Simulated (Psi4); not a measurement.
**GeO (SMILES [O]=[Ge]): TPSS/def2-TZVPD (sweep point 7)**

What is the vertical ionisation energy of GeO at TPSS/def2-TZVPD (sweep point 7)? 

Program for the calculation: Psi4 1.11.

4 further runs of the same task are left out: 4 set aside as unsound or not needed.

**Experimental background.**

Germanium monoxide is a closed-shell diatomic with ten valence electrons, isovalent with CO and SiO, and it has a short, strong and polar multiple bond.

The equilibrium Ge–O distance in the X ¹Σ⁺ ground state, compiled from spectroscopy, is 1.625 Å [2]. Two other reference works give 1.651 Å [3] and 1.650 Å [4] for the gaseous molecule. These are old values, too long by about 0.03 Å, and the shorter distance is the one to set beside a computed equilibrium geometry.

The harmonic wavenumber ωₑ of the ground state is 986.49 cm⁻¹, also a compiled spectroscopic value [2]. The observed stretching fundamental of ⁷⁴Ge¹⁶O in an inert gas matrix is 973 cm⁻¹ [5]. The two are different quantities: anharmonicity lowers the fundamental by roughly 9 cm⁻¹, and the matrix can shift it further. A harmonic calculation therefore belongs beside ωₑ.

For the strength of the bond, reference works give 669 kJ/mol [6] and, in an older compilation, a dissociation energy of 6.89 eV [7]; on a common scale they differ by about 4 kJ/mol. Both are somewhat higher than the later accepted value of roughly 660 kJ/mol. The polarity of the bond appears in a total dipole moment of 3.282 D for the gaseous molecule [1].

The compiled standard entropy of the gas, 219.91 J/(mol K) [8], is an old value, lower than later tables by about 4 J/(mol K).

Sources

[1] a printed reference work, on electric dipole moments of small molecules
[2] a printed reference work, on spectroscopic constants of ground-state diatomic molecules
[3] a printed reference work, on bond energies and lengths of gaseous monoxides
[4] a printed reference work, on bond properties of heteronuclear diatomic molecules
[5] a printed reference work, on vibrational frequencies of diatomic molecules and radicals
[6] a printed reference work, on melting points, boiling points and bond dissociation energies
[7] a printed reference work, on electron affinities and diatomic molecule dissociation energies
[8] a printed reference work, on germanium electrode potentials and thermodynamic data

This is context; the session makes no direct comparison.

## 1. The system as given

The species is GeO (2 atoms), meant as a singlet with charge 0. As SMILES, `[O]=[Ge]`. Geometry: a GFN2-xTB relaxation, a rough one for these elements and not checked as a minimum.

Bond lengths: O1–Ge2 1.576 Å.

## 2. The energy at TPSS/def2-TZVPD (sweep point 7)

Contents of geo.in:

```
memory 1600 MB

molecule mol {
  0 1
  O      0.000000     0.000000     0.000000
  Ge     0.000000     0.000000     1.576490
  symmetry c1
}

set reference rks
set puream true
set scf_type pk
set dft_radial_points 99
set dft_spherical_points 590
set d_convergence 1e-10
set e_convergence 1e-10

e, wfn = energy('tpss/def2-TZVPD', return_wfn=True)
print_variables()
```

Command:

```console
psi4 geo.in geo.out -n 1
```

geo.out, cut to the lines that bear on the results:

```text
[...]
  Running in c1 symmetry.
[...]
  Nuclear repulsion =   85.931002373323025
[...]
  Multiplicity = 1
[...]
  Nalpha       = 20
  Nbeta        = 20
[...]
    Number of basis functions: 94
[...]
   @RKS iter   1: -2150.79344381235842   -1.82667e+00   3.24420e-02 DIIS/ADIIS
[...]
   @RKS iter  14: -2152.24234996386622    0.00000e+00   2.96493e-11 DIIS
[...]
    Orbital Energies [Eh]
    ---------------------
    Doubly Occupied:
       1A   -397.733437     2A    -49.311066     3A    -43.849761
       4A    -43.849761     5A    -43.844990     6A    -18.876719
       7A     -6.048600     8A     -4.239795     9A     -4.239795
      10A     -4.228630    11A     -1.124639    12A     -1.116069
      13A     -1.116069    14A     -1.108524    15A     -1.108524
      16A     -0.858657    17A     -0.417611    18A     -0.289265
      19A     -0.289265    20A     -0.267672
[...]
  @RKS Final Energy: -2152.24234996386622
   => Energetics <=
    Nuclear Repulsion Energy =             85.9310023733230253
    One-Electron Energy =               -3169.1400867318452583
    Two-Electron Energy =                1018.5388105333607882
    DFT Exchange-Correlation Energy =     -87.5720761387048157
    Empirical Dispersion Energy =           0.0000000000000000
    VV10 Nonlocal Energy =                  0.0000000000000000
    Total Energy =                      -2152.2423499638662179
[...]
 Multipole Moments:
 ------------------------------------------------------------------------------------
     Multipole            Electronic (a.u.)      Nuclear  (a.u.)        Total (a.u.)
 ------------------------------------------------------------------------------------
 L = 1.  Multiply by 2.5417464519 to convert [e a0] to [Debye]
 Dipole X            :          0.0000000            0.0000000            0.0000000
 Dipole Y            :          0.0000000            0.0000000            0.0000000
 Dipole Z            :          3.7841198           -2.6350897            1.1490300
 Magnitude           :                                                    1.1490300
[...]
```

Run time: 16 s. Hardware: 1 thread of Intel Xeon Platinum 8488C (Sapphire Rapids), shared host; peak memory 0.72 GiB.

## 3. The doublet cation, same level

Contents of job.in:

```
memory 1.6 GB

molecule mol {
  1 2
  O      0.000000     0.000000     0.000000
  Ge     0.000000     0.000000     1.576490
  units angstrom
  symmetry c1
}

set {
  basis                def2-TZVPD
  reference            uks
  puream               true
  scf_type             pk
  dft_radial_points    99
  dft_spherical_points 590
  d_convergence        1e-10
  e_convergence        1e-10
  maxiter              150
}

energy('tpss')
```

Command:

```console
psi4 -n 1 job.in job.out
```

job.out, cut to the lines that bear on the results:

```text
[...]
  Running in c1 symmetry.
[...]
  Nuclear repulsion =   85.931002373323025
[...]
  Multiplicity = 2
[...]
  Nalpha       = 20
  Nbeta        = 19
[...]
    Number of basis functions: 94
[...]
   @UKS iter   1: -2150.52056360856659   -1.55379e+00   3.18610e-02 DIIS/ADIIS
[...]
   @UKS iter  17: -2151.84001863234153    0.00000e+00   5.00602e-12 DIIS
[...]
   @S^2 Observed:                7.558146325E-01
[...]
    Orbital Energies [Eh]
    ---------------------
    Alpha Occupied:
       1A   -398.088633     2A    -49.661816     3A    -44.200295
       4A    -44.200295     5A    -44.198224     6A    -19.227661
       7A     -6.398198     8A     -4.587004     9A     -4.587004
      10A     -4.583001    11A     -1.478551    12A     -1.460983
      13A     -1.460983    14A     -1.459014    15A     -1.459014
      16A     -1.197518    17A     -0.753388    18A     -0.612786
      19A     -0.598634    20A     -0.598634
    Alpha Virtual:
      21A     -0.381819    22A     -0.381819    23A     -0.237213
      24A     -0.154680    25A     -0.105465    26A     -0.105465
[...]
  @UKS Final Energy: -2151.84001863234153
   => Energetics <=
    Nuclear Repulsion Energy =             85.9310023733230253
    One-Electron Energy =               -3155.5026080951383847
    Two-Electron Energy =                1005.0104022793632339
    DFT Exchange-Correlation Energy =     -87.2788151898892721
    Empirical Dispersion Energy =           0.0000000000000000
    VV10 Nonlocal Energy =                  0.0000000000000000
    Total Energy =                      -2151.8400186323415255
[...]
 Multipole Moments:
 ------------------------------------------------------------------------------------
     Multipole            Electronic (a.u.)      Nuclear  (a.u.)        Total (a.u.)
 ------------------------------------------------------------------------------------
 L = 1.  Multiply by 2.5417464519 to convert [e a0] to [Debye]
 Dipole X            :          0.0000000            0.0000000            0.0000000
 Dipole Y            :         -0.0000000            0.0000000           -0.0000000
 Dipole Z            :          3.7333070           -2.6350897            1.0982172
 Magnitude           :                                                    1.0982172
[...]
```

Wall time 26 s (1 thread of Intel Xeon Platinum 8488C (Sapphire Rapids), shared host); peak memory 0.72 GiB.

## 4. What came out

Level: TPSS/def2-TZVPD (sweep point 7).

| quantity | value |
| --- | --- |
| singlet GeO: total energy | -2152.24235 Eh |
| singlet GeO: dipole moment | 2.92 D |
| singlet GeO: HOMO energy | -7.28 eV |
| singlet GeO: LUMO energy | -2.67 eV |
| singlet GeO: HOMO–LUMO gap | 4.61 eV |
| doublet cation: total energy | -2151.84002 Eh |
| doublet cation: HOMO energy (highest over α and β) | -15.99 eV |
| doublet cation: LUMO energy (lowest over α and β) | -14.64 eV |
| doublet cation: ⟨S²⟩ | 0.756 |
| vertical ionisation energy (to the doublet cation) | 10.948 eV |

**Reading.** Removing an electron at fixed nuclei costs 10.95 eV (1056 kJ/mol). −ε(HOMO) before ionisation, 7.28 eV, is 3.66 eV below this ionisation energy.
